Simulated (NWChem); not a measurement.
# HF/STO-3G run of CH6Si (methylsilane)

What is the energy change on altering one bond length of CH6Si (methylsilane) at HF/STO-3G? 

The results are computed with NWChem 7.3.0.

5 further runs of the same task are left out: 2 that didn't finish, 3 set aside as unsound or not needed. Runs told in other sessions of the task aren't counted.

**What is known from experiment.**

Methylsilane is a symmetric rotor whose threefold axis runs along the C–Si bond. A compilation of rotational spectroscopy gives the rotational constant B, perpendicular to that axis, as 10968.96 MHz [5]. The compiled C–Si bond length is 1.867 Å [4], and the compiled electric dipole moment of the gas-phase molecule is 0.735 D [1].

The gas-phase heat of formation from the elements is listed as −8.0 kcal/mol, a compiled experimental value [3]. For breaking one Si–H bond to give CH₃SiH₂ and H, a reference work lists an enthalpy of 374.9 kJ/mol at 298 K [6]; this is an older value, and later work puts it higher. Zero-point energy, only partly offset by thermal terms, places this enthalpy roughly 20 kJ/mol below the static bond energy.

Fragmentation on ionization was studied in the gas phase by electron impact with the retarding potential difference method. The compiled appearance energies are 11.45 ± 0.05 eV for CH₄Si⁺, formed with loss of H₂, 11.80 ± 0.05 eV for CH₅Si⁺, formed with loss of H, and 14.05 ± 0.05 eV for CH₃Si⁺, formed with loss of H₂ and H [2]. Among these three channels, loss of H₂ thus opens first, 0.35 eV below loss of a hydrogen atom. These energies are onsets of ion formation, not adiabatic reaction energies.

Sources

[1] a printed reference work, on gas-phase electric dipole moments of small molecules
[2] a printed reference work, on ionization and appearance potentials of silicon compounds
[3] a printed reference work, on calculated and experimental heats of formation of molecules
[4] a printed reference work, on pi bonding and geometry of small molecules
[5] a printed reference work, on rotational energy levels of symmetric rotor molecules
[6] a printed reference work, on bond dissociation energies of polyatomic molecules

This is context; the session makes no direct comparison.

## Step 1: The structure to begin with

The species is CH6Si (8 atoms), meant as a singlet with charge 0. SMILES: `C[SiH3]`. The coordinates come from a PBE0-D4/def2-TZVP relaxation.

Bond lengths: C1–Si2 1.871 Å, C1–H3 1.092 Å, C1–H4 1.092 Å, C1–H5 1.092 Å, Si2–H6 1.488 Å, Si2–H7 1.488 Å, Si2–H8 1.488 Å. Some angles: C1–Si2–H6 110.7°, C1–Si2–H7 110.7°, C1–Si2–H8 110.7°, Si2–C1–H3 110.8°, Si2–C1–H4 110.8°, Si2–C1–H5 110.8°, H6–Si2–H7 108.2°, H6–Si2–H8 108.2°, H7–Si2–H8 108.2°, H3–C1–H4 108.1°.

## Step 2: Energy and forces at HF/STO-3G

The input, ch6si.xyz:

```xyz
8
CH6Si
C     -0.181500     0.239740    -0.940300
Si     0.162420    -0.214550     0.841500
H     -1.240470     0.112510    -1.175580
H      0.395470    -0.391420    -1.619800
H      0.086600     1.280720    -1.133860
H     -0.624960     0.646220     1.765390
H      1.605560    -0.040010     1.159870
H     -0.203110    -1.633210     1.102780
```

The input, run.py:

```python
from ase.io import read
from ase.calculators.nwchem import NWChem

system = read('ch6si.xyz')

calc = NWChem(
    label='ch6si',
    theory='scf',
    memory='2200 mb',
    basis='STO-3G',
    basispar='spherical bse',
    scf={'nopen': '0', 'rhf': None, 'thresh': '1e-08', 'maxiter': '80'},
)
system.calc = calc

forces = system.get_forces()
e = system.get_potential_energy()
print(f"E = {e:.6f} eV")
print("forces (eV/A):")
for s, f in zip(system.symbols, forces):
    print(f"{s:2s} {f[0]:10.5f} {f[1]:10.5f} {f[2]:10.5f}")
print("dipole (e A):", system.get_dipole_moment().round(4))
```

The run is started by

```bash
$ export ASE_NWCHEM_COMMAND="nwchem PREFIX.nwi > PREFIX.nwo"
$ python run.py
```

The program printed:

```text
E = -8884.650013 eV
forces (eV/A):
C    -0.00175    0.00298   -0.01095
Si    0.32139   -0.42449    1.66464
H     0.45133    0.07574    0.02602
H    -0.26919    0.29789    0.22178
H    -0.13313   -0.43899    0.00771
H     0.90091   -0.98242   -1.12589
H    -1.68196   -0.18784   -0.42469
H     0.41246    1.65708   -0.35857
dipole (e A): [-0.0069  0.0091 -0.0358]
```

The calculator wrote ch6si.nwi:

```
title "ch6si"

permanent_dir ch6si

scratch_dir ch6si

start ch6si

geometry units angstrom nocenter noautosym noautoz
  C  -1.8149999999999999e-01 2.3974000000000001e-01 -9.4030000000000002e-01
  Si 1.6242000000000001e-01 -2.1454999999999999e-01 8.4150000000000003e-01
  H  -1.2404700000000000e+00 1.1251000000000000e-01 -1.1755800000000001e+00
  H  3.9546999999999999e-01 -3.9141999999999999e-01 -1.6197999999999999e+00
  H  8.6599999999999996e-02 1.2807200000000001e+00 -1.1338600000000001e+00
  H  -6.2495999999999996e-01 6.4622000000000002e-01 1.7653900000000000e+00
  H  1.6055600000000001e+00 -4.0009999999999997e-02 1.1598700000000000e+00
  H  -2.0311000000000001e-01 -1.6332100000000001e+00 1.1027800000000001e+00
end

memory 2200 mb

basis spherical bse noprint
   * library STO-3G
end

scf
  nopen 0
  rhf
  thresh 1e-08
  maxiter 80
end

task scf gradient
```

ch6si.nwo:

```text
Northwest Computational Chemistry Package (NWChem) 7.3.0
             --------------------------------------------------------

           Job information
           ---------------

    nwchem branch   = 7.3.0
    use scalapack   = T
    input           = ch6si.nwi
    prefix          = ch6si.
    data base       = ch6si/ch6si.db
    status          = startup
    nproc           =        1

           Memory information
           ------------------

    heap     =     72089598 doubles =      550.0 Mbytes
    stack    =     72089595 doubles =      550.0 Mbytes
    global   =    144179200 doubles =     1100.0 Mbytes (distinct from heap & stack)
    total    =    288358393 doubles =     2200.0 Mbytes
    verify   = yes
    hardfail = no

           Directory information
           ---------------------

  0 permanent = ch6si
  0 scratch   = ch6si

                                NWChem Input Module
                                -------------------

                                       ch6si
                                       -----

 Scaling coordinates for geometry "geometry" by  1.889725989
 (inverse scale =  0.529177249)

                             Geometry "geometry" -> ""
                             -------------------------

 Output coordinates in angstroms (scale by  1.889725989 to convert to a.u.)

  No.       Tag          Charge          X              Y              Z
 ---- ---------------- ---------- -------------- -------------- --------------
    1 C                    6.0000    -0.18150000     0.23974000    -0.94030000
    2 Si                  14.0000     0.16242000    -0.21455000     0.84150000
    3 H                    1.0000    -1.24047000     0.11251000    -1.17558000
[... 4 lines of this table left out ...]
    8 H                    1.0000    -0.20311000    -1.63321000     1.10278000

      Atomic Mass
      -----------

      C                 12.000000
      Si                27.976930
      H                  1.007825

 Effective nuclear repulsion energy (a.u.)      62.8486605365

            Nuclear Dipole moment (a.u.)
            ----------------------------
        X                 Y               Z
 ---------------- ---------------- ----------------
     2.2751733985    -3.0055146985    11.7881107168

            XYZ format geometry
            -------------------
     8
 geometry
 C                    -0.18150000     0.23974000    -0.94030000
 Si                    0.16242000    -0.21455000     0.84150000
 H                    -1.24047000     0.11251000    -1.17558000
[... 4 lines of this table left out ...]
 H                    -0.20311000    -1.63321000     1.10278000

 ==============================================================================
                                internuclear distances
 ------------------------------------------------------------------------------
       center one      |      center two      | atomic units |  angstroms
 ------------------------------------------------------------------------------
    2 Si               |   1 C                |     3.53509  |     1.87069
    3 H                |   1 C                |     2.06401  |     1.09223
    4 H                |   1 C                |     2.06403  |     1.09224
    5 H                |   1 C                |     2.06403  |     1.09224
    6 H                |   2 Si               |     2.81212  |     1.48811
    7 H                |   2 Si               |     2.81212  |     1.48811
    8 H                |   2 Si               |     2.81212  |     1.48811
 ------------------------------------------------------------------------------
                         number of included internuclear distances:          7
 ==============================================================================

[... 65 lines left out ...]
         Quadratically convergent ROHF
[... 1 line left out ...]
 Convergence threshold     :          1.000E-08
[... 1 line left out ...]
 Final Fock-matrix accuracy:          1.000E-10
[... 10 lines left out ...]
       Final RHF  results
[... 2 lines left out ...]
         Total SCF energy =   -326.504868409103
      One-electron energy =   -577.344787363796
      Two-electron energy =    187.991258418221
 Nuclear repulsion energy =     62.848660536473
[... 3 lines left out ...]
             Final eigenvalues
[... 24 lines left out ...]
                       ROHF Final Molecular Orbital Analysis
[... 78 lines left out ...]
 Vector   14  Occ=0.000000D+00  E= 5.168427D-01
              MO Center=  1.2D-01, -1.5D-01,  6.0D-01, r^2= 2.3D+00
   Bfn.  Coefficient  Atom+Function         Bfn.  Coefficient  Atom+Function
  ----- ------------  ---------------      ----- ------------  ---------------
    11      1.277938  2 Si s                  2     -0.564745  1 C  s
    18     -0.551993  6 H  s                 19     -0.551951  7 H  s
    20     -0.551985  8 H  s                  5     -0.546226  1 C  pz
     7     -0.239168  2 Si s                 14     -0.207912  2 Si pz

 Vector   15  Occ=0.000000D+00  E= 5.393982D-01
              MO Center=  2.6D-01, -1.3D-01,  7.4D-01, r^2= 2.3D+00
   Bfn.  Coefficient  Atom+Function         Bfn.  Coefficient  Atom+Function
  ----- ------------  ---------------      ----- ------------  ---------------
    12      1.054816  2 Si px                19     -0.766628  7 H  s
    18      0.471474  6 H  s                 15      0.352398  3 H  s
     8     -0.299575  2 Si px                20      0.295035  8 H  s
     3      0.241022  1 C  px                16     -0.216636  4 H  s
    14     -0.178693  2 Si pz

 Vector   16  Occ=0.000000D+00  E= 5.393999D-01
              MO Center=  2.4D-02, -2.5D-01,  7.5D-01, r^2= 2.3D+00
   Bfn.  Coefficient  Atom+Function         Bfn.  Coefficient  Atom+Function
  ----- ------------  ---------------      ----- ------------  ---------------
    13      1.037571  2 Si py                20      0.714856  8 H  s
    18     -0.612912  6 H  s                 17     -0.328535  5 H  s
     9     -0.294677  2 Si py                16      0.281856  4 H  s
    14      0.273982  2 Si pz                 4      0.237093  1 C  py

 Vector   17  Occ=0.000000D+00  E= 5.618790D-01
              MO Center=  1.7D-01, -2.2D-01,  8.7D-01, r^2= 1.9D+00
   Bfn.  Coefficient  Atom+Function         Bfn.  Coefficient  Atom+Function
  ----- ------------  ---------------      ----- ------------  ---------------
    14      1.089312  2 Si pz                 2      0.561536  1 C  s
     5      0.490845  1 C  pz                18     -0.407851  6 H  s
    19     -0.407733  7 H  s                 20     -0.407715  8 H  s
[... 4 lines of this table left out ...]
              MO Center=  4.9D-03,  3.3D-01, -9.0D-01, r^2= 1.7D+00
   Bfn.  Coefficient  Atom+Function         Bfn.  Coefficient  Atom+Function
  ----- ------------  ---------------      ----- ------------  ---------------
     4      1.046398  1 C  py                17     -0.861275  5 H  s
    16      0.720696  4 H  s                 13     -0.412654  2 Si py
     5      0.272083  1 C  pz                20     -0.238935  8 H  s
    18      0.199853  6 H  s

 Vector   19  Occ=0.000000D+00  E= 7.379975D-01
              MO Center= -3.5D-01,  1.3D-01, -8.9D-01, r^2= 1.7D+00
   Bfn.  Coefficient  Atom+Function         Bfn.  Coefficient  Atom+Function
  ----- ------------  ---------------      ----- ------------  ---------------
     3      1.062735  1 C  px                15      0.913184  3 H  s
    16     -0.578539  4 H  s                 12     -0.419100  2 Si px
    17     -0.335175  5 H  s                 19      0.253330  7 H  s
     5     -0.185793  1 C  pz                18     -0.160509  6 H  s

 Vector   20  Occ=0.000000D+00  E= 7.566998D-01
              MO Center= -2.6D-01,  3.4D-01, -1.3D+00, r^2= 1.3D+00
   Bfn.  Coefficient  Atom+Function         Bfn.  Coefficient  Atom+Function
  ----- ------------  ---------------      ----- ------------  ---------------
     2      1.312152  1 C  s                 15     -0.744578  3 H  s
    16     -0.744243  4 H  s                 17     -0.744216  5 H  s
     5     -0.632500  1 C  pz                 1     -0.204839  1 C  s
     4      0.161197  1 C  py

 center of mass
 --------------
 x =   0.09793771 y =  -0.12937732 z =   0.50743856

 moments of inertia (a.u.)
 ------------------
         160.163980578632           5.914040238267         -23.195958612518
           5.914040238267         156.829097566552          30.640070731833
         -23.195958612518          30.640070731833          44.465786598528

  Mulliken analysis of the total density
  --------------------------------------

    Atom       Charge   Shell Charges
 -----------   ------   -------------------------------------------------------
    1 C    6     6.36   1.99  1.23  3.14
    2 Si  14    13.30   2.00  1.99  5.89  1.18  2.24
    3 H    1     0.95   0.95
[... 4 lines of this table left out ...]
    8 H    1     1.16   1.16

       Multipole analysis of the density wrt the origin
       ------------------------------------------------

     L   x y z        total         open         nuclear
     -   - - -        -----         ----         -------
     0   0 0 0     -0.000000      0.000000     26.000000

     1   1 0 0     -0.013056      0.000000      2.275173
[... 8 lines of this table left out ...]
     2   0 0 2    -16.129211      0.000000     93.519385

                              NWChem Gradients Module
                              -----------------------

                                       ch6si

  wavefunction    =   RHF

                         RHF ENERGY GRADIENTS

    atom               coordinates                        gradient
                 x          y          z           x          y          z
   1 C      -0.342985   0.453043  -1.776909    0.000034  -0.000058   0.000213
   2 Si      0.306929  -0.405441   1.590204   -0.006250   0.008255  -0.032372
   3 H      -2.344148   0.212613  -2.221524   -0.008777  -0.001473  -0.000506
[... 4 lines of this table left out ...]
   8 H      -0.383822  -3.086319   2.083952   -0.008021  -0.032225   0.006973

                 ----------------------------------------
                 |  Time  |  1-e(secs)   |  2-e(secs)   |
                 ----------------------------------------
                 |  CPU   |       0.00   |       0.11   |
                 ----------------------------------------
                 |  WALL  |       0.00   |       0.11   |
                 ----------------------------------------

 Task  times  cpu:        0.6s     wall:        0.6s
 Total times  cpu:        0.6s     wall:        0.6s
```

It took 1.8 s on 1 thread of Intel Xeon at 2.60GHz (Ice Lake), shared host; peak memory 0.099 GiB.

(Part 1 of 2 ends here.)
